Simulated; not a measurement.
# AlBr: the potential curve near its minimum, part 2 of 3

Aim: the potential curve near its minimum, for AlBr, with the cost of each level.

Gaussian bases. The steps go on from the part before.

## Step 22: Bond length 2.0401 Å, r2SCAN-D4/def2-QZVPP

input.yaml reads:

```yaml
crystal:
  periodic: [false, false, false]
  atoms:
    - { symbol: Al, position_ang: [0.0, 0.0, 0.0] }
    - { symbol: Br, position_ang: [0.0, 0.0, 2.0401] }
basis:
  gaussian: { orbitals: def2-QZVPP.json }
hamiltonian:
  xc: r2scan
  dispersion: d4
```

Run with:

```bash
$ dft run input.yaml --threads 2 --pin off --max-ram 5120MiB --backend cpu --events-out ev --progress --plain --runs-dir out
```

The program printed, shortened:

```text
Warning: RAYON_NUM_THREADS=2 ignored (pool sized by the plan → 2); use --threads N
[...]
Functional definition: r2SCAN
[...]
819 factors; their error is unknown
[...]
mean field -76644.51587779 eV, -2816.6340069900 hartree, gradient 4.9e-5 eV, S^2 0.000000; 0 other end points of the search recorded, 0 dependent functions left out
reference -76644.51588682 eV, -2816.6340073217 hartree; 24, 24 occupied and 135, 135 virtual orbitals, 819 factors
Total energy: -76644.52413843 eV, -2816.6343105630 hartree
```

Run time: 1.6 s. Hardware: 2 threads of Intel Xeon Platinum 8488C (Sapphire Rapids), shared host; peak memory 0.2 GiB.

## Step 23: Bond length 2.1328 Å, r2SCAN-D4/def2-QZVPP

Edit input.yaml of step 22 so:

```diff
@@ -4,3 +4,3 @@
     - { symbol: Al, position_ang: [0.0, 0.0, 0.0] }
-    - { symbol: Br, position_ang: [0.0, 0.0, 2.0401] }
+    - { symbol: Br, position_ang: [0.0, 0.0, 2.1328] }
 basis:
```

Run with:

```bash
$ dft run input.yaml --threads 2 --pin off --max-ram 5120MiB --backend cpu --events-out ev --progress --plain --runs-dir out
```

The program printed, shortened:

```text
Warning: RAYON_NUM_THREADS=2 ignored (pool sized by the plan → 2); use --threads N
[...]
[... 1 set-up line as earlier in the session ...]
[...]
819 factors; their error is unknown
[...]
mean field -76644.86837397 eV, -2816.6469609857 hartree, gradient 2.3e-5 eV, S^2 0.000000; 0 other end points of the search recorded, 0 dependent functions left out
reference -76644.86838312 eV, -2816.6469613220 hartree; 24, 24 occupied and 135, 135 virtual orbitals, 819 factors
Total energy: -76644.87663236 eV, -2816.6472644761 hartree
```

Run time: 1.4 s. Hardware: 2 threads of Intel Xeon Platinum 8488C (Sapphire Rapids), shared host; peak memory 0.2 GiB.

## Step 24: Bond length 2.214 Å, r2SCAN-D4/def2-QZVPP

Edit input.yaml of step 23 so:

```diff
@@ -4,3 +4,3 @@
     - { symbol: Al, position_ang: [0.0, 0.0, 0.0] }
-    - { symbol: Br, position_ang: [0.0, 0.0, 2.1328] }
+    - { symbol: Br, position_ang: [0.0, 0.0, 2.214] }
 basis:
```

Run with:

```bash
$ dft run input.yaml --threads 2 --pin off --max-ram 5120MiB --backend cpu --events-out ev --progress --plain --runs-dir out
```

The program printed, shortened:

```text
Warning: RAYON_NUM_THREADS=2 ignored (pool sized by the plan → 2); use --threads N
[...]
[... 1 set-up line as earlier in the session ...]
[...]
819 factors; their error is unknown
[...]
mean field -76645.02579905 eV, -2816.6527462505 hartree, gradient 2.4e-5 eV, S^2 0.000000; 0 other end points of the search recorded, 0 dependent functions left out
reference -76645.02580832 eV, -2816.6527465914 hartree; 24, 24 occupied and 135, 135 virtual orbitals, 819 factors
Total energy: -76645.03405443 eV, -2816.6530496302 hartree
```

Run time: 1.4 s. Hardware: 2 threads of Intel Xeon Platinum 8488C (Sapphire Rapids), shared host; peak memory 0.2 GiB.

## Step 25: Bond length 2.2719 Å, r2SCAN-D4/def2-QZVPP

Edit input.yaml of step 24 so:

```diff
@@ -4,3 +4,3 @@
     - { symbol: Al, position_ang: [0.0, 0.0, 0.0] }
-    - { symbol: Br, position_ang: [0.0, 0.0, 2.214] }
+    - { symbol: Br, position_ang: [0.0, 0.0, 2.2719] }
 basis:
```

Run with:

```bash
$ dft run input.yaml --threads 2 --pin off --max-ram 5120MiB --backend cpu --events-out ev --progress --plain --runs-dir out
```

The program printed, shortened:

```text
Warning: RAYON_NUM_THREADS=2 ignored (pool sized by the plan → 2); use --threads N
[...]
[... 1 set-up line as earlier in the session ...]
[...]
819 factors; their error is unknown
[...]
mean field -76645.07449777 eV, -2816.6545358955 hartree, gradient 2.5e-5 eV, S^2 0.000000; 0 other end points of the search recorded, 0 dependent functions left out
reference -76645.07450714 eV, -2816.6545362399 hartree; 24, 24 occupied and 135, 135 virtual orbitals, 819 factors
Total energy: -76645.08275038 eV, -2816.6548391734 hartree
```

Run time: 1.4 s. Hardware: 2 threads of Intel Xeon Platinum 8488C (Sapphire Rapids), shared host; peak memory 0.2 GiB.

## Step 26: Bond length 2.3183 Å, r2SCAN-D4/def2-QZVPP

Edit input.yaml of step 25 so:

```diff
@@ -4,3 +4,3 @@
     - { symbol: Al, position_ang: [0.0, 0.0, 0.0] }
-    - { symbol: Br, position_ang: [0.0, 0.0, 2.2719] }
+    - { symbol: Br, position_ang: [0.0, 0.0, 2.3183] }
 basis:
```

Run with:

```bash
$ dft run input.yaml --threads 2 --pin off --max-ram 5120MiB --backend cpu --events-out ev --progress --plain --runs-dir out
```

The program printed, shortened:

```text
Warning: RAYON_NUM_THREADS=2 ignored (pool sized by the plan → 2); use --threads N
[...]
[... 1 set-up line as earlier in the session ...]
[...]
819 factors; their error is unknown
[...]
mean field -76645.08375463 eV, -2816.6548760788 hartree, gradient 4.1e-5 eV, S^2 0.000000; 0 other end points of the search recorded, 0 dependent functions left out
reference -76645.08376407 eV, -2816.6548764261 hartree; 24, 24 occupied and 135, 135 virtual orbitals, 819 factors
Total energy: -76645.09200465 eV, -2816.6551792617 hartree
```

It took 1.4 s on 2 threads of Intel Xeon Platinum 8488C (Sapphire Rapids), shared host; peak memory 0.2 GiB.

## Step 27: Bond length 2.3763 Å, r2SCAN-D4/def2-QZVPP

Edit input.yaml of step 26 so:

```diff
@@ -4,3 +4,3 @@
     - { symbol: Al, position_ang: [0.0, 0.0, 0.0] }
-    - { symbol: Br, position_ang: [0.0, 0.0, 2.3183] }
+    - { symbol: Br, position_ang: [0.0, 0.0, 2.3763] }
 basis:
```

Run with:

```bash
$ dft run input.yaml --threads 2 --pin off --max-ram 5120MiB --backend cpu --events-out ev --progress --plain --runs-dir out
```

The program printed, shortened:

```text
Warning: RAYON_NUM_THREADS=2 ignored (pool sized by the plan → 2); use --threads N
[...]
[... 1 set-up line as earlier in the session ...]
[...]
819 factors; their error is unknown
[...]
mean field -76645.06539262 eV, -2816.6542012877 hartree, gradient 5.1e-5 eV, S^2 0.000000; 0 other end points of the search recorded, 0 dependent functions left out
reference -76645.06540217 eV, -2816.6542016387 hartree; 24, 24 occupied and 135, 135 virtual orbitals, 819 factors
Total energy: -76645.07363900 eV, -2816.6545043362 hartree
```

Wall time 1.4 s (2 threads of Intel Xeon Platinum 8488C (Sapphire Rapids), shared host); peak memory 0.2 GiB.

## Step 28: Bond length 2.4458 Å, r2SCAN-D4/def2-QZVPP

Edit input.yaml of step 27 so:

```diff
@@ -4,3 +4,3 @@
     - { symbol: Al, position_ang: [0.0, 0.0, 0.0] }
-    - { symbol: Br, position_ang: [0.0, 0.0, 2.3763] }
+    - { symbol: Br, position_ang: [0.0, 0.0, 2.4458] }
 basis:
```

Run with:

```bash
$ dft run input.yaml --threads 2 --pin off --max-ram 5120MiB --backend cpu --events-out ev --progress --plain --runs-dir out
```

The program printed, shortened:

```text
Warning: RAYON_NUM_THREADS=2 ignored (pool sized by the plan → 2); use --threads N
[...]
[... 1 set-up line as earlier in the session ...]
[...]
819 factors; their error is unknown
[...]
mean field -76645.00889796 eV, -2816.6521251469 hartree, gradient 6.0e-5 eV, S^2 0.000000; 0 other end points of the search recorded, 0 dependent functions left out
reference -76645.00890763 eV, -2816.6521255025 hartree; 24, 24 occupied and 135, 135 virtual orbitals, 819 factors
Total energy: -76645.01713943 eV, -2816.6524280157 hartree
```

Run time: 1.4 s. Hardware: 2 threads of Intel Xeon Platinum 8488C (Sapphire Rapids), shared host; peak memory 0.2 GiB.

## Step 29: Bond length 2.527 Å, r2SCAN-D4/def2-QZVPP

Edit input.yaml of step 28 so:

```diff
@@ -4,3 +4,3 @@
     - { symbol: Al, position_ang: [0.0, 0.0, 0.0] }
-    - { symbol: Br, position_ang: [0.0, 0.0, 2.4458] }
+    - { symbol: Br, position_ang: [0.0, 0.0, 2.527] }
 basis:
```

Run with:

```bash
$ dft run input.yaml --threads 2 --pin off --max-ram 5120MiB --backend cpu --events-out ev --progress --plain --runs-dir out
```

The program printed, shortened:

```text
Warning: RAYON_NUM_THREADS=2 ignored (pool sized by the plan → 2); use --threads N
[...]
[... 1 set-up line as earlier in the session ...]
[...]
819 factors; their error is unknown
[...]
mean field -76644.90743179 eV, -2816.6483963341 hartree, gradient 1.5e-5 eV, S^2 0.000000; 0 other end points of the search recorded, 0 dependent functions left out
reference -76644.90744162 eV, -2816.6483966954 hartree; 24, 24 occupied and 135, 135 virtual orbitals, 819 factors
Total energy: -76644.91566719 eV, -2816.6486989795 hartree
```

Run time: 1.4 s. Hardware: 2 threads of Intel Xeon Platinum 8488C (Sapphire Rapids), shared host; peak memory 0.2 GiB.

## Step 30: Bond length 2.6429 Å, r2SCAN-D4/def2-QZVPP

Edit input.yaml of step 29 so:

```diff
@@ -4,3 +4,3 @@
     - { symbol: Al, position_ang: [0.0, 0.0, 0.0] }
-    - { symbol: Br, position_ang: [0.0, 0.0, 2.527] }
+    - { symbol: Br, position_ang: [0.0, 0.0, 2.6429] }
 basis:
```

Run with:

```bash
$ dft run input.yaml --threads 2 --pin off --max-ram 5120MiB --backend cpu --events-out ev --progress --plain --runs-dir out
```

The program printed, shortened:

```text
Warning: RAYON_NUM_THREADS=2 ignored (pool sized by the plan → 2); use --threads N
[...]
[... 1 set-up line as earlier in the session ...]
[...]
819 factors; their error is unknown
[...]
mean field -76644.71806183 eV, -2816.6414371165 hartree, gradient 2.7e-5 eV, S^2 0.000000; 0 other end points of the search recorded, 0 dependent functions left out
reference -76644.71807190 eV, -2816.6414374864 hartree; 24, 24 occupied and 135, 135 virtual orbitals, 819 factors
Total energy: -76644.72628984 eV, -2816.6417394902 hartree
```

It took 1.4 s on 2 threads of Intel Xeon Platinum 8488C (Sapphire Rapids), shared host; peak memory 0.2 GiB.

## Step 31: Bond length 2.0401 Å, B3LYP-D4/def2-QZVPP

input.yaml reads:

```yaml
crystal:
  periodic: [false, false, false]
  atoms:
    - { symbol: Al, position_ang: [0.0, 0.0, 0.0] }
    - { symbol: Br, position_ang: [0.0, 0.0, 2.0401] }
basis:
  gaussian: { orbitals: def2-QZVPP.json }
hamiltonian:
  xc: { name: B3LYP }
  dispersion: d4
```

Run with:

```bash
$ dft run input.yaml --threads 2 --pin off --max-ram 5120MiB --backend cpu --events-out ev --progress --plain --runs-dir out
```

The program printed, shortened:

```text
Warning: RAYON_NUM_THREADS=2 ignored (pool sized by the plan → 2); use --threads N
[...]
Functional definition: B3LYP
[...]
928 factors; their error is unknown
[...]
mean field -76647.20569873 eV, -2816.7328560865 hartree, gradient 4.0e-5 eV, S^2 0.000000; 0 other end points of the search recorded, 0 dependent functions left out
reference -76647.20587430 eV, -2816.7328625385 hartree; 24, 24 occupied and 135, 135 virtual orbitals, 928 factors
Total energy: -76647.28600725 eV, -2816.7358073701 hartree
```

Wall time 1.3 s (2 threads of Intel Xeon Platinum 8488C (Sapphire Rapids), shared host); peak memory 0.33 GiB.

## Step 32: Bond length 2.1328 Å, B3LYP-D4/def2-QZVPP

Edit input.yaml of step 31 so:

```diff
@@ -4,3 +4,3 @@
     - { symbol: Al, position_ang: [0.0, 0.0, 0.0] }
-    - { symbol: Br, position_ang: [0.0, 0.0, 2.0401] }
+    - { symbol: Br, position_ang: [0.0, 0.0, 2.1328] }
 basis:
```

Run with:

```bash
$ dft run input.yaml --threads 2 --pin off --max-ram 5120MiB --backend cpu --events-out ev --progress --plain --runs-dir out
```

The program printed, shortened:

```text
Warning: RAYON_NUM_THREADS=2 ignored (pool sized by the plan → 2); use --threads N
[...]
[... 1 set-up line as earlier in the session ...]
[...]
928 factors; their error is unknown
[...]
mean field -76647.57490756 eV, -2816.7464242607 hartree, gradient 4.1e-5 eV, S^2 0.000000; 0 other end points of the search recorded, 0 dependent functions left out
reference -76647.57508531 eV, -2816.7464307927 hartree; 24, 24 occupied and 135, 135 virtual orbitals, 928 factors
Total energy: -76647.65510459 eV, -2816.7493714471 hartree
```

Run time: 1.5 s. Hardware: 2 threads of Intel Xeon Platinum 8488C (Sapphire Rapids), shared host; peak memory 0.33 GiB.

## Step 33: Bond length 2.214 Å, B3LYP-D4/def2-QZVPP

Edit input.yaml of step 32 so:

```diff
@@ -4,3 +4,3 @@
     - { symbol: Al, position_ang: [0.0, 0.0, 0.0] }
-    - { symbol: Br, position_ang: [0.0, 0.0, 2.1328] }
+    - { symbol: Br, position_ang: [0.0, 0.0, 2.214] }
 basis:
```

Run with:

```bash
$ dft run input.yaml --threads 2 --pin off --max-ram 5120MiB --backend cpu --events-out ev --progress --plain --runs-dir out
```

The program printed, shortened:

```text
Warning: RAYON_NUM_THREADS=2 ignored (pool sized by the plan → 2); use --threads N
[...]
[... 1 set-up line as earlier in the session ...]
[...]
928 factors; their error is unknown
[...]
mean field -76647.74788154 eV, -2816.7527809371 hartree, gradient 4.1e-5 eV, S^2 0.000000; 0 other end points of the search recorded, 0 dependent functions left out
reference -76647.74806112 eV, -2816.7527875367 hartree; 24, 24 occupied and 135, 135 virtual orbitals, 928 factors
Total energy: -76647.82794809 eV, -2816.7557233287 hartree
```

It took 1.4 s on 2 threads of Intel Xeon Platinum 8488C (Sapphire Rapids), shared host; peak memory 0.33 GiB.

## Step 34: Bond length 2.2719 Å, B3LYP-D4/def2-QZVPP

Edit input.yaml of step 33 so:

```diff
@@ -4,3 +4,3 @@
     - { symbol: Al, position_ang: [0.0, 0.0, 0.0] }
-    - { symbol: Br, position_ang: [0.0, 0.0, 2.214] }
+    - { symbol: Br, position_ang: [0.0, 0.0, 2.2719] }
 basis:
```

Run with:

```bash
$ dft run input.yaml --threads 2 --pin off --max-ram 5120MiB --backend cpu --events-out ev --progress --plain --runs-dir out
```

The program printed, shortened:

```text
Warning: RAYON_NUM_THREADS=2 ignored (pool sized by the plan → 2); use --threads N
[...]
[... 1 set-up line as earlier in the session ...]
[...]
928 factors; their error is unknown
[...]
mean field -76647.80791506 eV, -2816.7549871282 hartree, gradient 3.3e-5 eV, S^2 0.000000; 0 other end points of the search recorded, 0 dependent functions left out
reference -76647.80809595 eV, -2816.7549937759 hartree; 24, 24 occupied and 135, 135 virtual orbitals, 928 factors
Total energy: -76647.88786713 eV, -2816.7579253127 hartree
```

Wall time 1.6 s (2 threads of Intel Xeon Platinum 8488C (Sapphire Rapids), shared host); peak memory 0.33 GiB.

## Step 35: Bond length 2.3183 Å, B3LYP-D4/def2-QZVPP

Edit input.yaml of step 34 so:

```diff
@@ -4,3 +4,3 @@
     - { symbol: Al, position_ang: [0.0, 0.0, 0.0] }
-    - { symbol: Br, position_ang: [0.0, 0.0, 2.2719] }
+    - { symbol: Br, position_ang: [0.0, 0.0, 2.3183] }
 basis:
```

Run with:

```bash
$ dft run input.yaml --threads 2 --pin off --max-ram 5120MiB --backend cpu --events-out ev --progress --plain --runs-dir out
```

The program printed, shortened:

```text
Warning: RAYON_NUM_THREADS=2 ignored (pool sized by the plan → 2); use --threads N
[...]
[... 1 set-up line as earlier in the session ...]
[...]
928 factors; their error is unknown
[...]
mean field -76647.82631334 eV, -2816.7556632526 hartree, gradient 2.7e-5 eV, S^2 0.000000; 0 other end points of the search recorded, 0 dependent functions left out
reference -76647.82649529 eV, -2816.7556699391 hartree; 24, 24 occupied and 135, 135 virtual orbitals, 928 factors
Total energy: -76647.90615947 eV, -2816.7585975439 hartree
```

It took 1.5 s on 2 threads of Intel Xeon Platinum 8488C (Sapphire Rapids), shared host; peak memory 0.33 GiB.

## Step 36: Bond length 2.3763 Å, B3LYP-D4/def2-QZVPP

Edit input.yaml of step 35 so:

```diff
@@ -4,3 +4,3 @@
     - { symbol: Al, position_ang: [0.0, 0.0, 0.0] }
-    - { symbol: Br, position_ang: [0.0, 0.0, 2.3183] }
+    - { symbol: Br, position_ang: [0.0, 0.0, 2.3763] }
 basis:
```

Run with:

```bash
$ dft run input.yaml --threads 2 --pin off --max-ram 5120MiB --backend cpu --events-out ev --progress --plain --runs-dir out
```

The program printed, shortened:

```text
Warning: RAYON_NUM_THREADS=2 ignored (pool sized by the plan → 2); use --threads N
[...]
[... 1 set-up line as earlier in the session ...]
[...]
928 factors; their error is unknown
[...]
mean field -76647.81934616 eV, -2816.7554072133 hartree, gradient 2.8e-5 eV, S^2 0.000000; 0 other end points of the search recorded, 0 dependent functions left out
reference -76647.81952945 eV, -2816.7554139494 hartree; 24, 24 occupied and 135, 135 virtual orbitals, 928 factors
Total energy: -76647.89904076 eV, -2816.7583359360 hartree
```

Wall time 1.3 s (2 threads of Intel Xeon Platinum 8488C (Sapphire Rapids), shared host); peak memory 0.33 GiB.

## Step 37: Bond length 2.4458 Å, B3LYP-D4/def2-QZVPP

Edit input.yaml of step 36 so:

```diff
@@ -4,3 +4,3 @@
     - { symbol: Al, position_ang: [0.0, 0.0, 0.0] }
-    - { symbol: Br, position_ang: [0.0, 0.0, 2.3763] }
+    - { symbol: Br, position_ang: [0.0, 0.0, 2.4458] }
 basis:
```

Run with:

```bash
$ dft run input.yaml --threads 2 --pin off --max-ram 5120MiB --backend cpu --events-out ev --progress --plain --runs-dir out
```

The program printed, shortened:

```text
Warning: RAYON_NUM_THREADS=2 ignored (pool sized by the plan → 2); use --threads N
[...]
[... 1 set-up line as earlier in the session ...]
[...]
928 factors; their error is unknown
[...]
mean field -76647.77633046 eV, -2816.7538264158 hartree, gradient 4.5e-5 eV, S^2 0.000000; 0 other end points of the search recorded, 0 dependent functions left out
reference -76647.77651541 eV, -2816.7538332122 hartree; 24, 24 occupied and 135, 135 virtual orbitals, 928 factors
Total energy: -76647.85581368 eV, -2816.7567473700 hartree
```

Wall time 1.4 s (2 threads of Intel Xeon Platinum 8488C (Sapphire Rapids), shared host); peak memory 0.33 GiB.

## Step 38: Bond length 2.527 Å, B3LYP-D4/def2-QZVPP

Edit input.yaml of step 37 so:

```diff
@@ -4,3 +4,3 @@
     - { symbol: Al, position_ang: [0.0, 0.0, 0.0] }
-    - { symbol: Br, position_ang: [0.0, 0.0, 2.4458] }
+    - { symbol: Br, position_ang: [0.0, 0.0, 2.527] }
 basis:
```

Run with:

```bash
$ dft run input.yaml --threads 2 --pin off --max-ram 5120MiB --backend cpu --events-out ev --progress --plain --runs-dir out
```

The program printed, shortened:

```text
Warning: RAYON_NUM_THREADS=2 ignored (pool sized by the plan → 2); use --threads N
[...]
[... 1 set-up line as earlier in the session ...]
[...]
928 factors; their error is unknown
[...]
mean field -76647.69023709 eV, -2816.7506625425 hartree, gradient 8.8e-5 eV, S^2 0.000000; 0 other end points of the search recorded, 0 dependent functions left out
reference -76647.69042396 eV, -2816.7506694100 hartree; 24, 24 occupied and 135, 135 virtual orbitals, 928 factors
Total energy: -76647.76943010 eV, -2816.7535728321 hartree
```

It took 1.3 s on 2 threads of Intel Xeon Platinum 8488C (Sapphire Rapids), shared host; peak memory 0.33 GiB.

## Step 39: Bond length 2.6429 Å, B3LYP-D4/def2-QZVPP

Edit input.yaml of step 38 so:

```diff
@@ -4,3 +4,3 @@
     - { symbol: Al, position_ang: [0.0, 0.0, 0.0] }
-    - { symbol: Br, position_ang: [0.0, 0.0, 2.527] }
+    - { symbol: Br, position_ang: [0.0, 0.0, 2.6429] }
 basis:
```

Run with:

```bash
$ dft run input.yaml --threads 2 --pin off --max-ram 5120MiB --backend cpu --events-out ev --progress --plain --runs-dir out
```

The program printed, shortened:

```text
Warning: RAYON_NUM_THREADS=2 ignored (pool sized by the plan → 2); use --threads N
[...]
[... 1 set-up line as earlier in the session ...]
[...]
928 factors; their error is unknown
[...]
mean field -76647.52181552 eV, -2816.7444731643 hartree, gradient 1.4e-5 eV, S^2 0.000000; 0 other end points of the search recorded, 0 dependent functions left out
reference -76647.52200510 eV, -2816.7444801312 hartree; 24, 24 occupied and 135, 135 virtual orbitals, 928 factors
Total energy: -76647.60051803 eV, -2816.7473654279 hartree
```

Run time: 1.4 s. Hardware: 2 threads of Intel Xeon Platinum 8488C (Sapphire Rapids), shared host; peak memory 0.32 GiB.

## Step 40: Bond length 2.0401 Å, CCSD(T)/def2-QZVPP

input.yaml reads:

```yaml
crystal:
  periodic: [false, false, false]
  atoms:
    - { symbol: Al, position_ang: [0.0, 0.0, 0.0] }
    - { symbol: Br, position_ang: [0.0, 0.0, 2.0401] }
basis:
  gaussian: { orbitals: def2-QZVPP.json }
correlation:
  method: ccsd_t
```

Run with:

```bash
$ dft run input.yaml --threads 2 --pin off --max-ram 5120MiB --backend cpu --events-out ev --progress --plain --runs-dir out
```

The program printed, shortened:

```text
Warning: RAYON_NUM_THREADS=2 ignored (pool sized by the plan → 2); use --threads N
[...]
Functional definition: HF
[...]
1007 factors; integrals over basis functions are off by at most 8.5e-4 eV
[...]
mean field -76584.65907146 eV, -2814.4343099299 hartree, gradient 2.7e-6 eV, S^2 0.000000; 0 other end points of the search recorded, 0 dependent functions left out
14 core orbitals not correlated: weight in the atoms' cores, before any rotation towards them, 0.988 or more for the frozen orbitals, at most 0.012 for the correlated occupied ones
reference -76584.65907146 eV, -2814.4343099299 hartree; 10, 10 occupied and 135, 135 virtual orbitals, 1007 factors
second order -17.73706297 eV of doubles, -0.00000000 eV of singles
cycle   1  -17.12245529 eV  change    6.1e-1 eV  update   7.3e-2
[...]
cycle   8  -17.49225298 eV  change   -8.4e-7 eV  update   2.1e-5
perturbative correction -0.45249253 eV, -0.0166287937 hartree
Total energy: -76602.60381698 eV, -2815.0937671641 hartree
```

It took 5.3 s on 2 threads of Intel Xeon Platinum 8488C (Sapphire Rapids), shared host; peak memory 0.69 GiB.

(Part 2 of 3 ends here.)
